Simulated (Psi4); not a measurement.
**SiH4 (silane): PBE/heavy-aug-cc-pVDZ (sweep point 3)**

Aim: the energy change on altering one bond length of SiH4 (silane) at PBE/heavy-aug-cc-pVDZ (sweep point 3), from 2 runs. Input form: a Python script.

The results are computed with Psi4 1.11.

**What is known from experiment.**

All values here are for the gas-phase molecule and come from reference works, so they suit general comparison rather than fine tests. The Si–H bond length is given as 1.480 ± 0.005 Å [3], with 1.479 Å [1] and 1.481 Å [2] beside it.

The vibrational fundamentals include the symmetric stretch ν₁ (a₁) at 2187.0 cm⁻¹, the antisymmetric stretch ν₃ (t₂) at 2190.6 cm⁻¹ and the bend ν₄ (t₂) at 914.2 cm⁻¹ [7]. Anharmonicity puts the observed stretches roughly 80 cm⁻¹ below harmonic frequencies, far more than the gap between the two.

The standard enthalpy of formation of the gas is 34.3 kJ/mol [4]; another compilation gives 8.2 kcal/mol at 298.15 K [6], which is the same value within rounding. Relative to a static reaction energy from solid silicon and H₂, zero-point motion raises the enthalpy by about 20 kJ/mol, and thermal terms at room temperature lower it by about 10 kJ/mol.

The first ionisation energy is 11.00 ± 0.02 eV [10]. This corresponds to the adiabatic threshold; vertical ionisation lies more than 1 eV higher, because the cation distorts strongly from the tetrahedral shape.

For the Si 2p core level, Rydberg series limits in soft X-ray absorption lie at 107.2 eV (2p₃/₂) and 107.8 eV (2p₁/₂) [9]. The difference of 0.6 eV is the spin-orbit splitting. Photoelectron spectroscopy gives a Si 2p binding energy of 107.1 eV [12], slightly below both limits.

Gas-kinetic measurements give Arrhenius activation energies for hydrogen abstraction. For attack by CF₃ they are 4.9 kcal/mol with SiH₄ and 6.0 kcal/mol with SiD₄; for CH₃ they are 6.9 and 8.2 kcal/mol [8]. Deuteration thus raises the activation energy by 1.1 and 1.3 kcal/mol, in the direction expected from the lower zero-point energy of the Si–D bond. These are fitted rate parameters, not classical barrier heights.

The remaining values are less secure. The bend ν₂ (e) is listed at 974.6 cm⁻¹ [7], a little above the usual value of about 970 cm⁻¹. Stretching frequencies of 2180 cm⁻¹ (symmetric) and 2183 cm⁻¹ (antisymmetric) [1] are old and several cm⁻¹ too low. A formation enthalpy of 30.54 kJ/mol [5] is likewise an older figure, below the now usual 34 kJ/mol. The average dipole polarizability of 5.44 × 10⁻²⁴ cm³ [11] is unusually high, the usual value being about 4.8 × 10⁻²⁴ cm³.

Sources

[1] a printed reference work, on XH stretching frequencies of simple hydrides
[2] a printed reference work, on equilibrium geometries of small hydride molecules
[3] a printed reference work, on bond lengths and angles of inorganic molecules
[4] a printed reference work, on standard thermodynamic data of inorganic substances
[5] a printed reference work, on standard thermochemical data of inorganic and organic substances
[6] a printed reference work, on standard thermochemical properties of inorganic compounds
[7] a printed reference work, on vibrational frequencies of small polyatomic molecules
[8] a printed reference work, on gas-phase hydrogen abstraction by radicals from silanes
[9] a printed reference work, on synchrotron absorption and photoionization spectroscopy of molecules
[10] a printed reference work, on ionisation energies of gas-phase atoms and small molecules
[11] a printed reference work, on average electric dipole polarizabilities of molecules
[12] a printed reference work, on core-level binding energies from photoelectron spectroscopy

This is context; the session makes no direct comparison.

## (1) The molecule

SiH4 has 5 atoms, charge 0, and is taken as a singlet. As SMILES, `[SiH4]`. The shape is that of a PBE0-D4/def2-TZVP optimisation.

Bond lengths: Si1–H2 1.485 Å, Si1–H3 1.485 Å, Si1–H4 1.485 Å, Si1–H5 1.485 Å. Angles: H2–Si1–H3 109.5°, H2–Si1–H4 109.5°, H2–Si1–H5 109.5°, H3–Si1–H4 109.5°, H3–Si1–H5 109.5°, H4–Si1–H5 109.5°.

## (2) A single-point energy at PBE/heavy-aug-cc-pVDZ (sweep point 3)

File job.py:

```python
import psi4

psi4.set_memory('1600 MB')
psi4.set_num_threads(1)
psi4.core.set_output_file('h4si.out', False)

mol = psi4.geometry("""
0 1
Si     0.000000     0.000000    -0.000100
H      0.967600    -0.688400     0.890900
H     -1.331000     0.044900     0.656000
H     -0.105100    -0.740300    -1.282600
H      0.468500     1.383800    -0.264200
symmetry c1
""")

psi4.set_options({
    'basis': 'heavy-aug-cc-pVDZ',
    'reference': 'rks',
    'puream': True,
    'scf_type': 'pk',
    'dft_radial_points': 99,
    'dft_spherical_points': 590,
})

e_tot, wfn = psi4.energy("pbe", return_wfn=True)
print('E =', round(e_tot, 9))
```

Launch:

```
$ python job.py
```

h4si.out:

```text
[...]
  Running in c1 symmetry.
[...]
  Nuclear repulsion =   21.270588269772578
[...]
  Multiplicity = 1
[...]
  Nalpha       = 9
  Nbeta        = 9
[...]
    Number of basis functions: 47
[...]
   @RKS iter   1:  -291.64801282396712   -2.84514e-01   5.15816e-03 DIIS/ADIIS
[...]
   @RKS iter   6:  -291.70494416595989   -3.37883e-09   1.38141e-07 DIIS
[...]
    Orbital Energies [Eh]
    ---------------------
    Doubly Occupied:
       1A    -65.423487     2A     -5.058835     3A     -3.469709
       4A     -3.469708     5A     -3.469708     6A     -0.495100
       7A     -0.311391     8A     -0.311374     9A     -0.311359
[...]
  @RKS Final Energy:  -291.70494416595989
   => Energetics <=
    Nuclear Repulsion Energy =             21.2705882697725777
    One-Electron Energy =                -445.5808543479402601
    Two-Electron Energy =                 154.7874642199155630
    DFT Exchange-Correlation Energy =     -22.1821423077077498
    Empirical Dispersion Energy =           0.0000000000000000
    VV10 Nonlocal Energy =                  0.0000000000000000
    Total Energy =                       -291.7049441659598870
[...]
 Multipole Moments:
 ------------------------------------------------------------------------------------
     Multipole            Electronic (a.u.)      Nuclear  (a.u.)        Total (a.u.)
 ------------------------------------------------------------------------------------
 L = 1.  Multiply by 2.5417464519 to convert [e a0] to [Debye]
 Dipole X            :         -0.0000010            0.0000000           -0.0000010
 Dipole Y            :         -0.0000063            0.0000000           -0.0000063
 Dipole Z            :         -0.0005779            0.0004094           -0.0001686
 Magnitude           :                                                    0.0001687
[...]
```

The script printed:

```text
E = -291.704944166
```

Run time: 6.6 s. Hardware: 1 thread of AMD EPYC 7R43 (Zen 3), shared host; peak memory 0.69 GiB.

## (3) The distorted shape

File h4si.py:

```python
import psi4

psi4.set_memory('1600 MB')
psi4.set_num_threads(1)
psi4.set_output_file('psi4.out', False)

geom = psi4.geometry("""
0 1
Si     0.665497    -0.022450    -0.328148
H      1.633097    -0.710850     0.562852
H     -1.331000     0.044900     0.656000
H      0.560397    -0.762750    -1.610648
H      1.133997     1.361350    -0.592248
symmetry c1
""")

psi4.set_options({
    'puream': True,
    'scf_type': 'pk',
    'dft_radial_points': 99,
    'dft_spherical_points': 590,
})

e, wfn = psi4.energy("pbe/heavy-aug-cc-pVDZ", molecule=geom, return_wfn=True)
print(f'total energy {e:.8f} hartree = {e * 27.211386:.5f} eV')
for k, v in sorted(psi4.core.scalar_variables().items()):
    print(f'{k:45s} {v:18.10f}')
```

Launch:

```
$ python h4si.py
```

psi4.out:

```text
[...]
  Running in c1 symmetry.
[...]
  Nuclear repulsion =   19.471059208441027
[...]
  Multiplicity = 1
[...]
  Nalpha       = 9
  Nbeta        = 9
[...]
    Number of basis functions: 47
[...]
   @RKS iter   1:  -291.56917193715788   -3.14794e-01   5.57878e-03 ADIIS/DIIS
[...]
   @RKS iter   8:  -291.63978445670585   -1.02818e-08   2.16324e-07 DIIS
[...]
    Orbital Energies [Eh]
    ---------------------
    Doubly Occupied:
       1A    -65.462514     2A     -5.091221     3A     -3.504355
       4A     -3.501575     5A     -3.501574     6A     -0.493996
       7A     -0.324557     8A     -0.324536     9A     -0.256636
[...]
  @RKS Final Energy:  -291.63978445670585
   => Energetics <=
    Nuclear Repulsion Energy =             19.4710592084410266
    One-Electron Energy =                -441.6515050310742936
    Two-Electron Energy =                 152.6060415895019844
    DFT Exchange-Correlation Energy =     -22.0653802235745289
    Empirical Dispersion Energy =           0.0000000000000000
    VV10 Nonlocal Energy =                  0.0000000000000000
    Total Energy =                       -291.6397844567058542
[...]
 Multipole Moments:
 ------------------------------------------------------------------------------------
     Multipole            Electronic (a.u.)      Nuclear  (a.u.)        Total (a.u.)
 ------------------------------------------------------------------------------------
 L = 1.  Multiply by 2.5417464519 to convert [e a0] to [Debye]
 Dipole X            :          0.9120373           -0.5448509            0.3671865
 Dipole Y            :         -0.0307858            0.0183801           -0.0124057
 Dipole Z            :         -0.4501072            0.2689864           -0.1811207
 Magnitude           :                                                    0.4096151
[...]
```

The script printed:

```text
total energy -291.63978446 hartree = -7935.92275 eV
CURRENT ENERGY                                   -291.6397844567
CURRENT REFERENCE ENERGY                         -291.6397844567
DD SOLVATION ENERGY                                 0.0000000000
DFT FUNCTIONAL TOTAL ENERGY                      -291.6397844567
DFT TOTAL ENERGY                                 -291.6397844567
DFT VV10 ENERGY                                     0.0000000000
DFT XC ENERGY                                     -22.0653802236
GRID ELECTRONS ALPHA                                9.0000001480
GRID ELECTRONS BETA                                 9.0000001480
GRID ELECTRONS TOTAL                               18.0000002961
NUCLEAR REPULSION ENERGY                           19.4710592084
ONE-ELECTRON ENERGY                              -441.6515050311
PCM POLARIZATION ENERGY                             0.0000000000
PE ENERGY                                           0.0000000000
SCF ITERATION ENERGY                             -291.6397844567
SCF ITERATIONS                                      8.0000000000
SCF TOTAL ENERGY                                 -291.6397844567
TWO-ELECTRON ENERGY                               152.6060415895
XC GRID RADIAL POINTS                              99.0000000000
XC GRID SPHERICAL POINTS                          590.0000000000
XC GRID TOTAL POINTS                           283674.0000000000
```

Run time: 7.2 s. Hardware: 1 thread of AMD EPYC 7R43 (Zen 3), shared host; peak memory 0.69 GiB.

## (4) Summary of results

At PBE/heavy-aug-cc-pVDZ (sweep point 3):

| quantity | value |
| --- | --- |
| first shape: total energy | -291.70494 Eh |
| first shape: dipole moment | 0.00 D |
| first shape: HOMO energy | -8.47 eV |
| first shape: LUMO energy | -0.22 eV |
| first shape: HOMO–LUMO gap | 8.25 eV |
| distorted shape: total energy | -291.63978 Eh |
| distorted shape: dipole moment | 1.04 D |
| distorted shape: HOMO energy | -6.98 eV |
| distorted shape: LUMO energy | -2.43 eV |
| distorted shape: HOMO–LUMO gap | 4.55 eV |
| energy change with the Si1–H3 bond stretched from 1.485 to 2.227 Å | 1.773 eV |

With the Si1–H3 bond stretched from 1.485 to 2.227 Å the energy rises by 1.77 eV (171 kJ/mol). The first shape isn't relaxed at this level, so the change isn't measured from a minimum.
